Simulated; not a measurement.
**Sr: relaxing cell and atoms**

Program: an electronic-structure code. Level of theory: DFT LDA, scalar-relativistic, plane waves, PAW. These are calculated values, not measurements.

## Step 1: The system as given

Symmetry: Fm-3m, No. 225, cubic system. Conventional cell: a = 6.085 Å, b = 6.085 Å, c = 6.085 Å, α = 90.00°, β = 90.00°, γ = 90.00°. Sr (site symmetry m-3m) has 12 Sr at 4.30 Å as nearest neighbours.

Structure file:

```cif
data_structure
_symmetry_space_group_name_H-M 'P 1'
_symmetry_Int_Tables_number 1
_cell_length_a 4.3025
_cell_length_b 4.3025
_cell_length_c 4.3025
_cell_angle_alpha 60.000
_cell_angle_beta 60.000
_cell_angle_gamma 60.000
_cell_volume 56.32
loop_
_atom_site_label
_atom_site_type_symbol
_atom_site_fract_x
_atom_site_fract_y
_atom_site_fract_z
_atom_site_occupancy
Sr1 Sr 0.00000 0.00000 0.00000 1
```

The structure comes from the Crystallography Open Database.

## Step 2: Relaxing cell and atoms: Sr, no spin

The input, input.yaml:

```yaml
crystal:
  lattice:
    - [0.0, 3.04235, 3.04235]
    - [3.04235, 0.0, 3.04235]
    - [3.04235, 3.04235, 0.0]
  atoms:
    - { symbol: Sr, position: [0.0, 0.0, 0.0] }
scf:
  occupations: { method: methfessel_paxton, width: 0.1 }
output:
  forces: true
  stress: true
  eigenvalues: true
  write_density: true
  write_potential: true
  elf: true
  volumetric_format: npy
kpoints:
  mp_grid: { grid: [14, 14, 14] }
hamiltonian:
  xc: lda
relax:
  f_tol: 0.01
  adjacent_minimum: "off"
  cell: { stress_tol: 0.05 }
```

Command:

```
> dft run input.yaml --threads 1 --pin off --max-ram 3072MiB --backend cpu --events-out ev --progress --plain --runs-dir out
```

What time and memory should one allow on 1 thread of Intel Xeon 6975P-C (Granite Rapids), shared host?

About 9.1 s, with a peak of 0.38 GiB.
